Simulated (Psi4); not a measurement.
# CAM-B3LYP/def2-SVP (core potential) run of SnCl4 (SMILES [Cl][Sn]([Cl])([Cl])[Cl]), part 2 of 2

Psi4 1.11. The steps go on from the part before.

## Step 3: The distorted shape at the same level

cl4sn.xyz

```xyz
5
Cl4Sn
Cl    -0.415626     0.212387     2.840205
Sn     0.680984     0.374087     0.839235
Cl     2.579834    -0.899673     0.905315
Cl    -1.361990    -0.748170    -1.678550
Cl     1.240774     2.557707     0.450845
```

run.py

```python
import numpy as np
from ase.calculators.psi4 import Psi4
from ase.io import read

a = read('cl4sn.xyz')
calc = Psi4(atoms=a, method='cam-b3lyp', basis='def2-SVP', memory='2200MB', num_threads=1, charge=0, multiplicity=1, label='calc', reference='rks')
calc.psi4.set_options({'puream': True, 'e_convergence': 1e-09, 'd_convergence': 1e-08, 'scf_type': 'pk', 'dft_radial_points': 99, 'dft_spherical_points': 590})
a.calc = calc

forces = a.get_forces()
print(f'energy: {a.get_potential_energy():.6f} eV')
print('forces / eV A^-1')
print(np.round(forces, 5))
```

Launch:

```console
python run.py
```

calc.dat:

```text
gradient() will perform analytic gradient computation.

   => Loading Basis Set <=

    Name: DEF2-SVP
    Role: ORBITAL
    Keyword: BASIS

    !!!  WARNING: ECP capability is in beta. Please check occupations closely.  !!!

         ---------------------------------------------------------
                                   SCF
                              RKS Reference
                        1 Threads,   2098 MiB Core
         ---------------------------------------------------------

  ==> Geometry <==

    Molecular point group: c1
    Full point group: C1

    Geometry (in Angstrom), charge = 0, multiplicity = 1:

       Center              X                  Y                   Z               Mass
    ------------   -----------------  -----------------  -----------------  -----------------
         CL          -1.004947634623    -0.111342531691     2.113925224434    34.968852682000
         SN           0.091662365377     0.050357468309     0.112955224434   119.902201630000
         CL           1.990512365377    -1.223402531691     0.179035224434    34.968852682000
         CL          -1.951311634623    -1.071899531691    -2.404829775566    34.968852682000
         CL           0.651452365377     2.233977468309    -0.275434775566    34.968852682000

  Running in c1 symmetry.

  Rotational constants: A =      0.03455  B =      0.02373  C =      0.02373 [cm^-1]
  Rotational constants: A =   1035.76716  B =    711.33096  C =    711.32760 [MHz]
  Nuclear repulsion =  537.359501363534491

  Charge       = 0
  Multiplicity = 1
  Electrons    = 90
  Nalpha       = 45
  Nbeta        = 45

  ==> Algorithm <==

  SCF Algorithm Type is PK.
  DIIS enabled.
  MOM disabled.
  Fractional occupation disabled.
  Guess Type is SAD.
  Energy threshold   = 1.00e-09
  Density threshold  = 1.00e-08
  Integral threshold = 1.00e-12

  ==> Primary Basis <==

  Basis Set: DEF2-SVP
    Blend: DEF2-SVP
    Number of shells: 42
    Number of basis functions: 98
    Number of Cartesian functions: 104
    Spherical Harmonics?: true
    Max angular momentum: 2

  Core potential: DEF2-SVP
    Number of shells: 4
    Number of ECP primitives: 18
    Number of ECP core electrons: 28
    Max angular momentum: 3

  ==> DFT Potential <==

   => LibXC <=

    Version 7.1.2

   => Composite Functional: CAM-B3LYP <=

    CAM-B3LYP Hyb-GGA Exchange-Correlation Functional

    Deriv               =              1
    GGA                 =           TRUE
    Meta                =          FALSE

    Exchange Hybrid     =           TRUE
    MP2 Hybrid          =          FALSE

   => Exchange Functionals <=

    0.3500         Becke 88 [omega = 0.3300]
    0.4600   Short-range recipe for B88 functional - erf [omega = 0.3300]

   => Exact (HF) Exchange <=

    0.4600            HF,LR [omega = 0.3300]
    0.1900               HF

   => Correlation Functionals <=

    0.1900   Vosko, Wilk & Nusair (VWN5)
    0.8100   Lee, Yang & Parr

   => LibXC Density Thresholds  <==

    XC_HYB_GGA_XC_CAM_B3LYP:  1.00E-14

   => Molecular Quadrature <=

    Radial Scheme          =       TREUTLER
    Pruning Scheme         =           NONE
    Nuclear Scheme         =       TREUTLER

    Blocking Scheme        =         OCTREE
    BS radius alpha        =              1
    Pruning alpha          =              1
    Radial Points          =             99
    Spherical Points       =            590
    Total Points           =         272147
    Total Blocks           =           2150
    Max Points             =            256
    Max Functions          =             83
    Weights Tolerance      =       1.00E-15

  ==> Integral Setup <==

  Using in-core PK algorithm.
   Calculation information:
      Number of atoms:                   5
      Number of AO shells:              42
      Number of primitives:             95
      Number of atomic orbitals:       104
      Number of basis functions:        98

      Integral cutoff                 1.00e-12
      Number of threads:                 1

  Performing in-core PK
  Using 35305578 doubles for integral storage.
  We computed 256494 shell quartets total.
  Whereas there are 408156 unique shell quartets.

  Computing range-separated integrals for PK
  We computed 256494 wK shell quartets total.
  Whereas there are 408156 wK unique shell quartets.

  ==> DiskJK: Disk-Based J/K Matrices <==

    J tasked:                  Yes
    K tasked:                  Yes
    wK tasked:                 Yes
    Omega:               3.300E-01
    Memory [MiB]:             1128
    Schwarz Cutoff:          1E-12

  Cached 100.0% of DFT collocation blocks in 0.434 [GiB].

  Minimum eigenvalue in the overlap matrix is 2.6194870272E-02.
  Reciprocal condition number of the overlap matrix is 7.7667190168E-03.
    Using symmetric orthogonalization.

  ==> Pre-Iterations <==

  SCF Guess: Superposition of Atomic Densities via on-the-fly atomic UHF (no occupation information).

   -------------------------
    Irrep   Nso     Nmo
   -------------------------
     A         98      98
   -------------------------
    Total      98      98
   -------------------------

  ==> Iterations <==

                        Total Energy        Delta E     RMS |[F,P]|

   @RKS iter SAD: -2053.05966949755293   -2.05306e+03   0.00000e+00
   @RKS iter   1: -2054.46562191570683   -1.40595e+00   4.39795e-03 DIIS/ADIIS
   @RKS iter   2: -2054.21764660312465    2.47975e-01   7.09145e-03 DIIS/ADIIS
   @RKS iter   3: -2054.60161181217927   -3.83965e-01   1.30655e-03 DIIS/ADIIS
   @RKS iter   4: -2054.61281912579125   -1.12073e-02   4.82865e-04 DIIS/ADIIS
   @RKS iter   5: -2054.61397496841892   -1.15584e-03   1.80102e-04 DIIS/ADIIS
   @RKS iter   6: -2054.61413483849992   -1.59870e-04   8.23316e-05 DIIS
   @RKS iter   7: -2054.61418327569709   -4.84372e-05   1.15365e-05 DIIS
   @RKS iter   8: -2054.61418423907753   -9.63380e-07   1.42070e-06 DIIS
   @RKS iter   9: -2054.61418425773081   -1.86533e-08   5.26953e-07 DIIS
   @RKS iter  10: -2054.61418426110913   -3.37832e-09   1.97274e-07 DIIS
   @RKS iter  11: -2054.61418426214232   -1.03319e-09   7.51687e-08 DIIS
   @RKS iter  12: -2054.61418426253022   -3.87899e-10   4.03270e-08 DIIS
   @RKS iter  13: -2054.61418426269802   -1.67802e-10   1.87201e-08 DIIS
   @RKS iter  14: -2054.61418426273804   -4.00178e-11   3.96303e-09 DIIS
  Energy and wave function converged.

  ==> Post-Iterations <==

   Electrons on quadrature grid:
      Ntotal   =   90.0000004333 ; deviation = 4.333e-07

    Orbital Energies [Eh]
    ---------------------

    Doubly Occupied:

       1A   -101.622796     2A   -101.622737     3A   -101.622734
       4A   -101.536411     5A     -9.577340     6A     -9.577304
       7A     -9.577301     8A     -9.486183     9A     -7.346114
      10A     -7.346104    11A     -7.346101    12A     -7.338075
      13A     -7.338060    14A     -7.338057    15A     -7.337754
      16A     -7.337749    17A     -7.337742    18A     -7.257236
      19A     -7.246464    20A     -7.246464    21A     -5.303038
      22A     -3.646521    23A     -3.645259    24A     -3.645259
      25A     -1.229516    26A     -1.229515    27A     -1.224019
      28A     -1.221970    29A     -1.221969    30A     -0.957335
      31A     -0.928983    32A     -0.928979    33A     -0.818183
      34A     -0.621636    35A     -0.495609    36A     -0.495607
      37A     -0.461417    38A     -0.436897    39A     -0.436897
      40A     -0.427189    41A     -0.427187    42A     -0.421807
      43A     -0.347275    44A     -0.336061    45A     -0.336061

    Virtual:

      46A     -0.169332    47A     -0.015171    48A      0.018887
      49A      0.018890    50A      0.140523    51A      0.213537
      52A      0.213539    53A      0.262180    54A      0.314016
      55A      0.314017    56A      0.349733    57A      0.450774
      58A      0.450777    59A      0.610458    60A      0.610459
      61A      0.610796    62A      0.680129    63A      0.774828
      64A      0.794719    65A      0.794719    66A      0.801989
      67A      0.803184    68A      0.803188    69A      0.804042
      70A      0.809272    71A      0.809274    72A      0.816377
      73A      0.840772    74A      0.842161    75A      0.842161
      76A      0.889455    77A      0.889455    78A      0.893705
      79A      0.902573    80A      0.902575    81A      0.926409
      82A      0.926411    83A      0.933513    84A      0.950055
      85A      0.950056    86A      1.013657    87A      1.013657
      88A      1.039831    89A      1.078801    90A      1.078801
      91A      1.122462    92A      1.282594    93A      1.301238
      94A      1.301241    95A     14.521762    96A     15.056230
      97A     15.056271    98A     51.556026

    Final Occupation by Irrep:
              A
    DOCC [    45 ]
    NA   [    45 ]
    NB   [    45 ]

  @RKS Final Energy: -2054.61418426273804

   => Energetics <=

    Nuclear Repulsion Energy =            537.3595013635344912
    One-Electron Energy =               -3987.9501605608584214
    Two-Electron Energy =                1495.6685999239739431
    DFT Exchange-Correlation Energy =     -99.6921249893878922
    Empirical Dispersion Energy =           0.0000000000000000
    VV10 Nonlocal Energy =                  0.0000000000000000
    Total Energy =                      -2054.6141842627380356

Computation Completed

Properties will be evaluated at   0.000000,   0.000000,   0.000000 [a0]

Properties computed using the SCF density matrix

 Multipole Moments:

 ------------------------------------------------------------------------------------
     Multipole            Electronic (a.u.)      Nuclear  (a.u.)        Total (a.u.)
 ------------------------------------------------------------------------------------

 L = 1.  Multiply by 2.5417464519 to convert [e a0] to [Debye]
 Dipole X            :          7.1775922           -6.2860513            0.8915409
 Dipole Y            :          3.9431987           -3.4534308            0.4897679
 Dipole Z            :          8.8449402           -7.7462799            1.0986603
 Magnitude           :                                                    1.4972549

 ------------------------------------------------------------------------------------

	total time  =         10 seconds =       0.17 minutes

         ------------------------------------------------------------
                                   SCF GRAD
         ------------------------------------------------------------

  ==> Geometry <==

    Molecular point group: c1
    Full point group: C1

    Geometry (in Angstrom), charge = 0, multiplicity = 1:

       Center              X                  Y                   Z               Mass
    ------------   -----------------  -----------------  -----------------  -----------------
         CL          -1.004947634623    -0.111342531691     2.113925224434    34.968852682000
         SN           0.091662365377     0.050357468309     0.112955224434   119.902201630000
         CL           1.990512365377    -1.223402531691     0.179035224434    34.968852682000
         CL          -1.951311634623    -1.071899531691    -2.404829775566    34.968852682000
         CL           0.651452365377     2.233977468309    -0.275434775566    34.968852682000

  Nuclear repulsion =  537.359501363534491

  ==> Basis Set <==

  Basis Set: DEF2-SVP
    Blend: DEF2-SVP
    Number of shells: 42
    Number of basis functions: 98
    Number of Cartesian functions: 104
    Spherical Harmonics?: true
    Max angular momentum: 2

  Core potential: DEF2-SVP
    Number of shells: 4
    Number of ECP primitives: 18
    Number of ECP core electrons: 28
    Max angular momentum: 3

  ==> DirectJKGrad: Integral-Direct SCF Gradients <==

    Gradient:                    1
    J tasked:                  Yes
    K tasked:                  Yes
    wK tasked:                 Yes
    Omega:               3.300E-01
    Integrals threads:           1
    Schwarz Cutoff:          1E-12

  ==> DFT Potential <==

   => LibXC <=

    Version 7.1.2

   => Composite Functional: CAM-B3LYP <=

    CAM-B3LYP Hyb-GGA Exchange-Correlation Functional

    Deriv               =              1
    GGA                 =           TRUE
    Meta                =          FALSE

    Exchange Hybrid     =           TRUE
    MP2 Hybrid          =          FALSE

   => Exchange Functionals <=

    0.3500         Becke 88 [omega = 0.3300]
    0.4600   Short-range recipe for B88 functional - erf [omega = 0.3300]

   => Exact (HF) Exchange <=

    0.4600            HF,LR [omega = 0.3300]
    0.1900               HF

   => Correlation Functionals <=

    0.1900   Vosko, Wilk & Nusair (VWN5)
    0.8100   Lee, Yang & Parr

   => LibXC Density Thresholds  <==

    XC_HYB_GGA_XC_CAM_B3LYP:  1.00E-14

   => Molecular Quadrature <=

    Radial Scheme          =       TREUTLER
    Pruning Scheme         =           NONE
    Nuclear Scheme         =       TREUTLER

    Blocking Scheme        =         OCTREE
    BS radius alpha        =              1
    Pruning alpha          =              1
    Radial Points          =             99
    Spherical Points       =            590
    Total Points           =         272147
    Total Blocks           =           2150
    Max Points             =            256
    Max Functions          =             83
    Weights Tolerance      =       1.00E-15

  -Total Gradient:
     Atom            X                  Y                   Z
    ------   -----------------  -----------------  -----------------
       1        0.006053345352     0.001606912699    -0.005664777305
       2        0.028074701719     0.015432604641     0.034590625891
       3       -0.005677642858     0.005944388729     0.001906487184
       4       -0.028009422266    -0.015386409534    -0.034518994172
       5       -0.000434593396    -0.007602659957     0.003671596889

	total time  =          7 seconds =       0.12 minutes
```

Standard output:

```text
energy: -55908.899699 eV
forces / eV A^-1
[[-0.31128 -0.08263  0.29129]
 [-1.44366 -0.79358 -1.77872]
 [ 0.29196 -0.30567 -0.09804]
 [ 1.4403   0.7912   1.77504]
 [ 0.02235  0.39094 -0.1888 ]]
```

Wall time 18 s (1 thread of Intel Xeon 6975P-C (Granite Rapids), shared host); peak memory 0.94 GiB.

## Step 4: What came out

This closing draws on all 2 parts.

At CAM-B3LYP/def2-SVP (core potential):

| quantity | value |
| --- | --- |
| first shape: total energy | -2054.71766 Eh |
| first shape: dipole moment | 0.00 D |
| first shape: HOMO energy | -10.90 eV |
| first shape: LUMO energy | -1.95 eV |
| first shape: HOMO–LUMO gap | 8.95 eV |
| first shape: largest force on an atom | 0.484 eV/Å |
| distorted shape: total energy | -2054.61418 Eh |
| distorted shape: dipole moment | 3.81 D |
| distorted shape: HOMO energy | -9.14 eV |
| distorted shape: LUMO energy | -4.61 eV |
| distorted shape: HOMO–LUMO gap | 4.54 eV |
| distorted shape: largest force on an atom | 2.424 eV/Å |
| energy change with the Sn2–Cl4 bond stretched from 2.287 to 3.431 Å | 2.816 eV |

**Reading.** With the Sn2–Cl4 bond stretched from 2.287 to 3.431 Å the energy rises by 2.82 eV (272 kJ/mol). The first shape isn't relaxed at this level, so the change isn't measured from a minimum. The largest force (first shape) is 0.48 eV/Å: the shape isn't a stationary point for this species at this level.
